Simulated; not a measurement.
# One shape, several levels: HS (SMILES [SH])

We compute a comparison of 6 runs (U-r2SCAN/3-21G, USVWN5/3-21G, U-wB97M-V/cc-pVDZ, RPA@PBE/3-21G, UMP2/3-21G, UCCSDT/cc-pVDZ) of HS. 

Program for the calculation: unnamed code.

55 further runs of the same task are left out: 2 that didn't finish, 53 set aside as unsound or not needed.

**What is known from experiment.**

HS is a diatomic radical with a single S–H σ bond and an unpaired electron in a π orbital that is essentially a sulfur 3p lone-pair orbital. All values here are taken from reference works.

The ground-state bond length is 1.341 Å [9], in line with the usual equilibrium distance. The harmonic frequency of the same state is 2697.0 cm⁻¹ [9]; this is an older value, and later measurements run from about the same figure to some 15 cm⁻¹ above it. The bond dissociation energy D₀ is given as 3.53 eV [8], which is low against the usual value of about 3.6 eV. As a D₀, it is smaller than the well depth of a calculated potential curve by the zero-point energy, about 0.17 eV.

The bond is only weakly polar, with a dipole moment of 0.758 D [7].

Removing an electron from the π shell takes 10.4219 ± 0.0004 eV [4]. Adding one fills that shell and gives closed-shell HS⁻; the electron affinity is listed as 2.319 ± 0.01 eV [5] and as 2.314 eV [6], a difference that lies within the uncertainty of the first.

For the gas-phase enthalpy of formation, the values are 143.0 ± 0.8 kJ/mol at 298 K [3], 138.5 ± 8 kJ/mol at 298 K [2] and 145 ± 20 kJ/mol [1]. They span 6.5 kJ/mol and agree within their uncertainties, the first being much the most tightly bounded.

Sources

[1] a printed reference work, on thermochemical and electrochemical data tables
[2] a printed reference work, on heats of formation of free radicals
[3] a printed reference work, on enthalpies of formation of free radicals
[4] a printed reference work, on ionisation energies of gas-phase atoms and small molecules
[5] a printed reference work, on electron affinities from negative-ion charge transfer reactions
[6] a printed reference work, on electron affinities and ionization of atoms and molecules
[7] a printed reference work, on electric dipole moments of small molecules
[8] a printed reference work, on spectroscopic constants of diatomic molecules
[9] a printed reference work, on ab initio calculations of small molecule properties

The runs below aren't set against these values.

## 1. The structure to begin with

The species is HS (2 atoms), meant as a doublet with charge 0. SMILES: `[SH]`. The H2–S1 distance was set to 2.018 Å, away from the relaxed value.

Bond lengths: S1–H2 2.018 Å.

## 2. The energy at U-r2SCAN/3-21G (run 1)

Contents of job.yaml:

```yaml
crystal:
  periodic: [false, false, false]
  atoms:
    - symbol: S
      position_ang: [1.149151, -0.375630, 0.590936]
    - symbol: H
      position_ang: [-0.574560, 0.187810, -0.295460]
basis:
  gaussian:
    orbitals: 3-21G.json
hamiltonian:
  xc: {name: r2SCAN}
accuracy: high
magnetization:
  spin_polarized: true
  initial_magnetization: 1
```

The basis set 3-21G is read from a file made from the Basis Set Exchange's data (not shown).

Command:

```console
$ dft run job.yaml --threads 1 --pin off --max-ram 3480MiB --events-out events.jsonl --progress --plain --runs-dir runs
```

Log:

```text
Warning: RAYON_NUM_THREADS=1 ignored (pool sized by the plan → 1); use --threads N
Functional definition: r2SCAN
  name "r2SCAN"
  parameter k0 = 0.174
  parameter k1 = 0.065
  parameter a1 = 4.9479
  exchange = r2scan_x(k0 = k0, k1 = k1, a1 = a1)
  correlation = r2scan_c
265 factors; integrals over basis functions are off by at most 3.6e-9 eV
mean field evaluation 1: about -10792.8572 eV, gradient 6.6e0 eV
mean field evaluation 2: about -10790.9735 eV, gradient 1.5e1 eV
mean field evaluation 4: about -10793.3040 eV, gradient 3.3e-1 eV
mean field evaluation 8: about -10793.3190 eV, gradient 1.8e-2 eV
mean field evaluation 16: about -10793.3190 eV, gradient 8.1e-6 eV
mean field evaluation 32: about -10793.3190 eV, gradient 7.2e-9 eV
mean field -10793.31898746 eV, -396.6471568150 hartree, gradient 9.8e-9 eV, S^2 0.822735; 4 other end points of the search recorded, 0 dependent functions left out
reference -10793.31898820 eV, -396.6471568420 hartree; 9, 8 occupied and 6, 7 virtual orbitals, 265 factors
Total energy: -10793.31898820 eV, -396.6471568420 hartree
```

Run time: 3 s. Hardware: 1 thread of Arm Neoverse V1, shared host; peak memory 0.13 GiB.

## 3. A single-point energy at USVWN5/3-21G (run 2)

Contents of run.yaml:

```yaml
crystal:
  periodic: [false, false, false]
  atoms:
    - {symbol: S, position_ang: [1.149151, -0.375630, 0.590936]}
    - {symbol: H, position_ang: [-0.574560, 0.187810, -0.295460]}
basis:
  gaussian: {orbitals: 3-21G.json}
magnetization: {spin_polarized: true, initial_magnetization: 1}
accuracy: high
hamiltonian: {xc: {name: SVWN5}}
total_charge: 0
```

The basis set 3-21G is read from a file made from the Basis Set Exchange's data (not shown).

Command:

```console
$ dft run run.yaml --threads 1 --pin off --max-ram 3480MiB --events-out events.jsonl --progress --plain --runs-dir runs
```

Log:

```text
Warning: RAYON_NUM_THREADS=1 ignored (pool sized by the plan → 1); use --threads N
Functional definition: SVWN5
  name "SVWN5"
  exchange = slater_x
  correlation = vwn5_c
265 factors; integrals over basis functions are off by at most 3.6e-9 eV
mean field evaluation 1: about -10756.2855 eV, gradient 8.6e0 eV
mean field evaluation 2: about -10752.5413 eV, gradient 2.1e1 eV
mean field evaluation 4: about -10756.9935 eV, gradient 1.0e0 eV
mean field evaluation 8: about -10757.0045 eV, gradient 5.3e-1 eV
mean field evaluation 16: about -10757.0061 eV, gradient 7.7e-9 eV
mean field evaluation 32: about -10757.0061 eV, gradient 8.8e-3 eV
mean field evaluation 64: about -10756.9947 eV, gradient 9.8e-1 eV
mean field -10757.00611553 eV, -395.3126833853 hartree, gradient 7.7e-9 eV, S^2 0.761582; 7 other end points of the search recorded, 0 dependent functions left out
reference -10757.00611705 eV, -395.3126834410 hartree; 9, 8 occupied and 6, 7 virtual orbitals, 265 factors
Total energy: -10757.00611705 eV, -395.3126834410 hartree
```

Wall time 1.1 s (1 thread of Arm Neoverse V1, shared host).

## 4. The energy at U-wB97M-V/cc-pVDZ (run 3)

Contents of molecule.yaml:

```yaml
crystal:
  periodic: [false, false, false]
  atoms:
    - {symbol: S, position_ang: [1.149151, -0.375630, 0.590936]}
    - {symbol: H, position_ang: [-0.574560, 0.187810, -0.295460]}
basis:
  gaussian: {orbitals: cc-pVDZ}
magnetization: {spin_polarized: true, initial_magnetization: 1}
hamiltonian: {xc: {name: wB97M-V}}
accuracy: high
```

Command:

```console
$ dft run molecule.yaml --threads 1 --pin off --max-ram 3480MiB --events-out events.jsonl --progress --plain --runs-dir runs
```

Log, shortened:

```text
Warning: RAYON_NUM_THREADS=1 ignored (pool sized by the plan → 1); use --threads N
Functional definition: wB97M-V
  name "wB97M-V"
[...]
  gx(w, u) = 1 - cx + cx01*u + cx10*w
  gss(w, u) = css00 + css04*u^4 + css10*w + css20*w^2 + css43*w^4*u^3
  gos(w, u) = cos00 + cos10*w + (cos20 + cos21*u)*w^2 + (cos60 + cos61*u)*w^6
[...]
      + integral(e_c_pw_mod_opposite_spin*gos(b97_w_opposite, b97_u_opposite)) + vv10(b, c)
405 factors; integrals over basis functions are off by at most 3.0e-9 eV
124 factors; integrals over basis functions are off by at most 1.4e-9 eV
[...]
mean field -10847.37466471 eV, -398.6336663136 hartree, gradient 3.3e-8 eV, S^2 0.793251; 2 other end points of the search recorded, 0 dependent functions left out
reference -10847.37466716 eV, -398.6336664034 hartree; 9, 8 occupied and 14, 15 virtual orbitals, 405 factors
Total energy: -10847.37466716 eV, -398.6336664034 hartree
```

Wall time 16 s (1 thread of Arm Neoverse V1, shared host); peak memory 0.26 GiB.

Runs 4 to 5 aren't shown in full; the table further down has their settings and results.

## 5. A single-point energy at UCCSDT/cc-pVDZ (run 6)

Contents of in.yaml:

```yaml
crystal:
  periodic: [false, false, false]
  atoms:
    - {symbol: S, position_ang: [1.149151, -0.375630, 0.590936]}
    - {symbol: H, position_ang: [-0.574560, 0.187810, -0.295460]}
basis:
  gaussian:
    orbitals: cc-pVDZ
magnetization:
  spin_polarized: true
  initial_magnetization: 1
accuracy: high
correlation:
  method: ccsdt
  frozen_orbitals: {H: 0, S: 5}
scf:
  omitted_lower_state_checks: [cluster_reference, increment]
```

Command:

```console
$ dft run in.yaml --threads 1 --pin off --max-ram 3480MiB --events-out events.jsonl --progress --plain --runs-dir runs
```

Log:

```text
Warning: RAYON_NUM_THREADS=1 ignored (pool sized by the plan → 1); use --threads N
[... 14 lines left out ...]
5 core orbitals not correlated: weight in the atoms' cores, before any rotation towards them, 1.000 or more for the frozen orbitals, at most 0.000 for the correlated occupied ones
[... 33 lines left out ...]
Total energy: -10834.27962768 eV, -398.1524325786 hartree
Checks for a lower state left out: cluster_reference, increment
```

Wall time 1.5 s (1 thread of Arm Neoverse V1, shared host).

## 6. Overview of the runs

| run | level | frozen core orbitals | energy (Eh) | ⟨S²⟩ | wall time |
| --- | --- | --- | --- | --- | --- |
| 1 | U-r2SCAN/3-21G | – | -396.647157 | 0.823 | 3 s |
| 2 | USVWN5/3-21G | – | -395.312683 | 0.762 | 1.1 s |
| 3 | U-wB97M-V/cc-pVDZ | – | -398.633666 | 0.793 | 16 s |
| 4 | RPA@PBE/3-21G | 5 | -396.157564 | 0.769 | 2.2 s |
| 5 | UMP2/3-21G | 5 | -396.092893 | 1.330 | 0.16 s |
| 6 | UCCSDT/cc-pVDZ | 5 | -398.152433 | 1.314 | 1.5 s |

## 7. What came out

```
                                          quantity          value
                               run 6: total energy  -398.15243 Eh
run 6: correlation energy (5 core orbitals frozen)     -138.9 mEh
          run 6: ⟨S²⟩ of the reference determinant          1.314
                              run 6: T1 diagnostic          0.095
```

In words: Totals of different functionals can't be ranked against each other. Spin contamination of the reference: run 5 ⟨S²⟩ = 1.33, run 6 ⟨S²⟩ = 1.31. All runs together took 24 s, the longest 16 s.
